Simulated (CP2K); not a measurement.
# C3H6 (cyclopropane) at HF-D4/DZVP-MOLOPT-PBE-GTH (core potential, admm type typed, ngrids 5)

What is the vertical ionisation energy of C3H6 (cyclopropane) at HF-D4/DZVP-MOLOPT-PBE-GTH (core potential, admm type typed, ngrids 5)? 

The calculation is run with CP2K 2026.2.

2 further runs of the same task are left out: 1 that didn't finish, 1 set aside as unsound or not needed. Runs told in other sessions of the task aren't counted.

**What is known from experiment.**

Q: What is known of its heat of combustion and formation?
A: Reference works give a combustion enthalpy of −2091.3 kJ/mol, with carbon dioxide gas and liquid water as products [4][5]; one of them refers it to 298.15 K [5]. A third compilation gives −499.89 kcal/mol from combustion calorimetry [6], which is the same to within about 0.3 kJ/mol after conversion. A calculation with gaseous water must allow for condensation, which makes the measured reaction more exothermic by roughly 44 kJ per mole of water. The compiled standard enthalpy of formation of the gas is 53.3 kJ/mol, and its standard entropy is 237.6 J/(K mol) [1].

Q: How long is the C–H bond?
A: A compiled value is 1.089 Å [2]. Anharmonic vibration makes an averaged C–H distance longer than the equilibrium one, typically by 0.01 to 0.02 Å, so a static optimisation should give a slightly shorter bond.

Q: How readily does it lose an electron or take up a proton?
A: The compiled first ionization energy is 9.86 eV [3]. It is adiabatic, so it is to be compared with the difference between the relaxed molecule and the relaxed cation, not with a vertical transition. The gas-phase proton affinity is compiled as 179.8 kcal/mol, on an older scale and for the cyclic protonated product, not a ring-opened cation [11].

Q: What does NMR show?
A: Compiled data put the ring protons at 0.2 ppm [9], well upfield of ordinary alkane CH₂ groups. The one-bond C–H coupling is 161.0 Hz [7]. Between protons, the geminal coupling is −4.3 Hz, and the vicinal couplings are 8.97 Hz (cis) and 5.58 Hz (trans) [8]; these were probably measured in the liquid or in solution, not in the gas.

Q: How polarisable is the molecule?
A: A reference work gives a mean static polarisability of 6.3 × 10⁻⁴⁰ C² m² J⁻¹, derived from the dielectric constant [10]. It includes the vibrational (atomic) polarisation, so a purely electronic calculation leaves out part of it.

Sources

[1] a printed reference work, on standard thermodynamic data of inorganic and organic substances
[2] a printed reference work, on semiempirical molecular orbital calculations of molecular geometries
[3] a printed reference work, on ionization energies and electron affinities of organic molecules
[4] a printed reference work, on combustion and vaporisation enthalpies of simple compounds
[5] a printed reference work, on standard thermochemical data of inorganic and organic substances
[6] a printed reference work, on heats of combustion of organic compounds
[7] a printed reference work, on carbon-13 NMR shifts and coupling constants
[8] a printed reference work, on proton NMR spin systems and coupling constants
[9] a printed reference work, on proton NMR shifts, units and azeotrope tables
[10] a printed reference work, on molecular polarisabilities and hyperpolarisabilities of small molecules
[11] a printed reference work, on ion-molecule reactions and isomeric ion reactivity

The runs below aren't set against these values.

## Step 1: The system as given

The species is C3H6 (9 atoms), meant as a singlet with charge 0. SMILES: `C1CC1`. The shape is that of a PBE0-D4/def2-TZVP optimisation.

Bond lengths: C1–C2 1.497 Å, C1–C3 1.497 Å, C2–C3 1.497 Å, C1–H4 1.083 Å, C1–H5 1.083 Å, C2–H6 1.083 Å, C2–H7 1.083 Å, C3–H8 1.083 Å, C3–H9 1.083 Å. Some angles: C1–C2–C3 60.0°, C2–C1–C3 60.0°, C1–C3–C2 60.0°, C1–C2–H6 118.0°, C1–C2–H7 118.0°, C3–C2–H6 118.0°, C3–C2–H7 118.0°, C2–C1–H4 118.0°, C2–C1–H5 118.0°, C3–C1–H4 118.0°.

## Step 2: The energy at HF-D4/DZVP-MOLOPT-PBE-GTH (core potential, admm type typed, ngrids 5)

The input, molecule.inp:

```
&GLOBAL
  PROJECT_NAME molecule
  RUN_TYPE ENERGY
  PRINT_LEVEL MEDIUM
&END

&FORCE_EVAL
  METHOD QS
  &DFT
    BASIS_SET_FILE_NAME BASIS_MOLOPT_UZH
    BASIS_SET_FILE_NAME BASIS_ADMM
    POTENTIAL_FILE_NAME POTENTIAL_UZH
    &QS
      METHOD GPW
      EPS_DEFAULT 1.0E-10
    &END
    &MGRID
      CUTOFF 350
      REL_CUTOFF 40
      NGRIDS 5
    &END
    &POISSON
      PERIODIC NONE
      POISSON_SOLVER MULTIPOLE
    &END
    &SCF
      SCF_GUESS ATOMIC
      EPS_SCF 1.0E-06
      MAX_SCF 40
      &OT
        MINIMIZER DIIS
        PRECONDITIONER FULL_SINGLE_INVERSE
      &END
      &OUTER_SCF
        EPS_SCF 1.0E-06
        MAX_SCF 10
      &END
    &END
    &XC
      &XC_FUNCTIONAL NONE
      &END
      &HF
        FRACTION 1
        &SCREENING
          EPS_SCHWARZ 1.0E-09
        &END
        &MEMORY
          MAX_MEMORY 1050
        &END
      &END
      &VDW_POTENTIAL
        POTENTIAL_TYPE PAIR_POTENTIAL
        &PAIR_POTENTIAL
          TYPE DFTD4
          REFERENCE_FUNCTIONAL HF
        &END
      &END
    &END
    &AUXILIARY_DENSITY_MATRIX_METHOD
      METHOD BASIS_PROJECTION
      ADMM_PURIFICATION_METHOD NONE
      EXCH_CORRECTION_FUNC NONE
    &END
    &PRINT
      &MOMENTS
        PERIODIC F
        REFERENCE COM
        MAX_MOMENT 1
      &END
      &MO_CUBES
        NLUMO 3
        NHOMO -1
        WRITE_CUBE F
      &END
      &HIRSHFELD OFF
      &END
    &END
  &END
  &SUBSYS
    &CELL
      ABC 10 10 10
      PERIODIC NONE
    &END
    &COORD
      C      4.308900     5.044900     4.320750
      C      5.558900     5.495200     5.010650
      C      4.642100     4.521300     5.683150
      H      3.493400     5.751800     4.232950
      H      4.407000     4.371200     3.478750
      H      5.592900     6.508300     5.391650
      H      6.506600     5.127600     4.637650
      H      4.966800     3.491700     5.767050
      H      4.053100     4.872200     6.521250
    &END
    &KIND C
      BASIS_SET ORB DZVP-MOLOPT-PBE-GTH-q4
      BASIS_SET AUX_FIT cpFIT3
      POTENTIAL GTH-PBE0-q4
    &END
    &KIND H
      BASIS_SET ORB DZVP-MOLOPT-PBE-GTH-q1
      BASIS_SET AUX_FIT cpFIT3
      POTENTIAL GTH-PBE0-q1
    &END
  &END
&END
```

The run is started by

```
$ OMP_NUM_THREADS=1 cp2k.psmp molecule.inp > molecule.out
```

Output:

```text
CP2K| version string:                                       CP2K version 2026.2
[...]
 GLOBAL| Method name                                                        CP2K
[...]
 GLOBAL| Run type                                                         ENERGY
[...]
 DFT| Spin restricted Kohn-Sham (RKS) calculation                            RKS
 DFT| Multiplicity                                                             1
[...]
 DFT| Charge                                                                   0
[...]
 QS| Method:                                                                 GPW
[...]
 QS| Density cutoff [a.u.]:                                                175.0
[...]
 QS| Relative density cutoff [a.u.]:                                        20.0
[...]
                             - Atoms:                                          9
[...]
                             - Spherical basis functions:                     69
[...]
 Number of electrons:                                                         18
[...]
     1 OT DIIS     0.80E-01    0.8     0.22625459       -17.6932714946 -1.77E+01
[...]
    23 OT DIIS     0.80E-01    0.5     0.00000062       -20.0023887700 -5.83E-11
  *** SCF run converged in    23 steps ***
[...]
  Overlap energy of the core charge distribution:               0.00000263855220
  Self energy of the core charge distribution:                -48.24924817061061
  Core Hamiltonian energy:                                     15.43802367022907
  Hartree energy:                                              19.61569480792476
  Exchange-correlation energy:                                  0.00000000000000
  Hartree-Fock Exchange energy:                                -6.78933065867219
  Dispersion energy:                                           -0.01753105746222
  Total energy:                                               -20.00238877003900
[...]
                     Mulliken Population Analysis
 #  Atom  Element  Kind  Atomic population                           Net charge
       1     C        1          4.101516                             -0.101516
       2     C        1          4.101425                             -0.101425
       3     C        1          4.101454                             -0.101454
       4     H        2          0.949315                              0.050685
       5     H        2          0.949193                              0.050807
       6     H        2          0.949411                              0.050589
       7     H        2          0.949097                              0.050903
       8     H        2          0.949408                              0.050592
       9     H        2          0.949182                              0.050818
 # Total charge                             18.000000                 -0.000000
[...]
  Dipole moment [Debye]
    X=  0.1247881E-02 Y= -0.1156859E-03 Z= -0.2694679E-03  Total=      0.0012819
[...]
 HOMO - LUMO gap [eV] :   18.797785
 ENERGY| Total FORCE_EVAL ( QS ) energy [hartree]            -20.002388770038998
[...]
```

It took 13 s on 1 thread of Arm Neoverse V2, shared host; peak memory 0.75 GiB.

## Step 3: The doublet cation at the same level

The input, run.inp:

```
&GLOBAL
 PROJECT run
 RUN_TYPE ENERGY
 PRINT_LEVEL MEDIUM
&END GLOBAL

&FORCE_EVAL
 METHOD QS
 &DFT
  BASIS_SET_FILE_NAME BASIS_MOLOPT_UZH
  BASIS_SET_FILE_NAME BASIS_ADMM
  POTENTIAL_FILE_NAME POTENTIAL_UZH
  CHARGE 1
  MULTIPLICITY 2
  UNRESTRICTED_KOHN_SHAM T
  &QS
   METHOD GPW
   EPS_DEFAULT 1.0E-10
  &END QS
  &MGRID
   CUTOFF 350
   REL_CUTOFF 40
   NGRIDS 5
  &END MGRID
  &POISSON
   PERIODIC NONE
   POISSON_SOLVER MULTIPOLE
  &END POISSON
  &SCF
   SCF_GUESS ATOMIC
   EPS_SCF 1.0E-06
   MAX_SCF 60
   ADDED_MOS 3
   &DIAGONALIZATION
    ALGORITHM STANDARD
   &END DIAGONALIZATION
   &MIXING
    METHOD DIRECT_P_MIXING
    ALPHA 0.4
   &END MIXING
  &END SCF
  &XC
   &XC_FUNCTIONAL NONE
   &END XC_FUNCTIONAL
   &HF
    FRACTION 1
    &SCREENING
     EPS_SCHWARZ 1.0E-09
    &END SCREENING
    &MEMORY
     MAX_MEMORY 1050
    &END MEMORY
   &END HF
   &VDW_POTENTIAL
    POTENTIAL_TYPE PAIR_POTENTIAL
    &PAIR_POTENTIAL
     TYPE DFTD4
     REFERENCE_FUNCTIONAL HF
    &END PAIR_POTENTIAL
   &END VDW_POTENTIAL
  &END XC
  &AUXILIARY_DENSITY_MATRIX_METHOD
   METHOD BASIS_PROJECTION
   ADMM_PURIFICATION_METHOD NONE
   EXCH_CORRECTION_FUNC NONE
  &END AUXILIARY_DENSITY_MATRIX_METHOD
  &PRINT
   &MOMENTS
    PERIODIC F
    REFERENCE COM
    MAX_MOMENT 1
   &END MOMENTS
   &MO ON
    ENERGIES T
    OCCUPATION_NUMBERS T
    NDIGITS 6
    &EACH
     QS_SCF 0
    &END EACH
    ADD_LAST NUMERIC
   &END MO
   &HIRSHFELD OFF
   &END HIRSHFELD
  &END PRINT
 &END DFT
 &SUBSYS
  &CELL
   ABC 10 10 10
   PERIODIC NONE
  &END CELL
  &COORD
   C      4.308900     5.044900     4.320750
   C      5.558900     5.495200     5.010650
   C      4.642100     4.521300     5.683150
   H      3.493400     5.751800     4.232950
   H      4.407000     4.371200     3.478750
   H      5.592900     6.508300     5.391650
   H      6.506600     5.127600     4.637650
   H      4.966800     3.491700     5.767050
   H      4.053100     4.872200     6.521250
  &END COORD
  &KIND C
   BASIS_SET ORB DZVP-MOLOPT-PBE-GTH-q4
   BASIS_SET AUX_FIT cpFIT3
   POTENTIAL GTH-PBE0-q4
  &END KIND
  &KIND H
   BASIS_SET ORB DZVP-MOLOPT-PBE-GTH-q1
   BASIS_SET AUX_FIT cpFIT3
   POTENTIAL GTH-PBE0-q1
  &END KIND
 &END SUBSYS
&END FORCE_EVAL
```

The run is started by

```
$ OMP_NUM_THREADS=1 cp2k.psmp run.inp > run.out
```

Output:

```text
CP2K| version string:                                       CP2K version 2026.2
[...]
 GLOBAL| Method name                                                        CP2K
[...]
 GLOBAL| Run type                                                         ENERGY
[...]
 DFT| Spin unrestricted (spin-polarized) Kohn-Sham calculation               UKS
 DFT| Multiplicity                                                             2
[...]
 DFT| Charge                                                                   1
[...]
 QS| Method:                                                                 GPW
[...]
 QS| Density cutoff [a.u.]:                                                175.0
[...]
 QS| Relative density cutoff [a.u.]:                                        20.0
[...]
                             - Atoms:                                          9
[...]
                             - Spherical basis functions:                     69
[...]
 Number of electrons:                                                          9
[...]
     1 P_Mix/Diag. 0.40E+00    1.0     0.93275878       -17.2667663224 -1.73E+01
[...]
    42 DIIS/Diag.  0.51E-06    0.8     0.00000057       -19.6352569535  5.14E-12
  *** SCF run converged in    42 steps ***
[...]
  Overlap energy of the core charge distribution:               0.00000263855220
  Self energy of the core charge distribution:                -48.24924817061061
  Core Hamiltonian energy:                                     15.21490978967256
  Hartree energy:                                              19.93102352773969
  Exchange-correlation energy:                                  0.00000000000000
  Hartree-Fock Exchange energy:                                -6.51849661376553
  Dispersion energy:                                           -0.01344812505917
  Total energy:                                               -19.63525695347086
[...]
  Ideal and single determinant S**2 :                    0.750000       0.773878
[...]
                     Mulliken Population Analysis
 #  Atom  Element  Kind  Atomic population (alpha,beta) Net charge  Spin moment
       1     C        1         2.279674     1.720252     0.000075     0.559422
       2     C        1         2.279640     1.720007     0.000353     0.559632
       3     C        1         1.991650     2.064449    -0.056098    -0.072799
       4     H        2         0.393760     0.420946     0.185294    -0.027187
       5     H        2         0.393791     0.420938     0.185270    -0.027147
       6     H        2         0.393767     0.420962     0.185271    -0.027195
       7     H        2         0.393778     0.421007     0.185215    -0.027229
       8     H        2         0.437011     0.405765     0.157225     0.031246
       9     H        2         0.436931     0.405674     0.157396     0.031257
 # Total charge and spin        9.000000     8.000000     1.000000     1.000000
[...]
 ENERGY| Total FORCE_EVAL ( QS ) energy [hartree]            -19.635256953470858
[...]
```

Wall time 37 s (1 thread of Arm Neoverse V2, shared host); peak memory 0.85 GiB.

## Step 4: Results

Level: HF-D4/DZVP-MOLOPT-PBE-GTH (core potential, admm type typed, ngrids 5).

```
                                          quantity          value
                        singlet C3H6: total energy   -20.00239 Eh
                       singlet C3H6: dipole moment         0.00 D
                         singlet C3H6: HOMO energy      -11.51 eV
                         singlet C3H6: LUMO energy        7.29 eV
                       singlet C3H6: HOMO–LUMO gap       18.80 eV
                   singlet C3H6: dispersion energy  -46.03 kJ/mol
                      doublet cation: total energy   -19.63526 Eh
doublet cation: HOMO energy (highest over α and β)      -18.90 eV
 doublet cation: LUMO energy (lowest over α and β)       -8.33 eV
                 doublet cation: dispersion energy  -35.31 kJ/mol
                              doublet cation: ⟨S²⟩          0.774
vertical ionisation energy (to the doublet cation)       9.990 eV
```

What this shows: The vertical ionisation energy comes to 9.99 eV (964 kJ/mol). The negative HOMO energy of the first species, 11.51 eV, lies 1.52 eV above that difference.
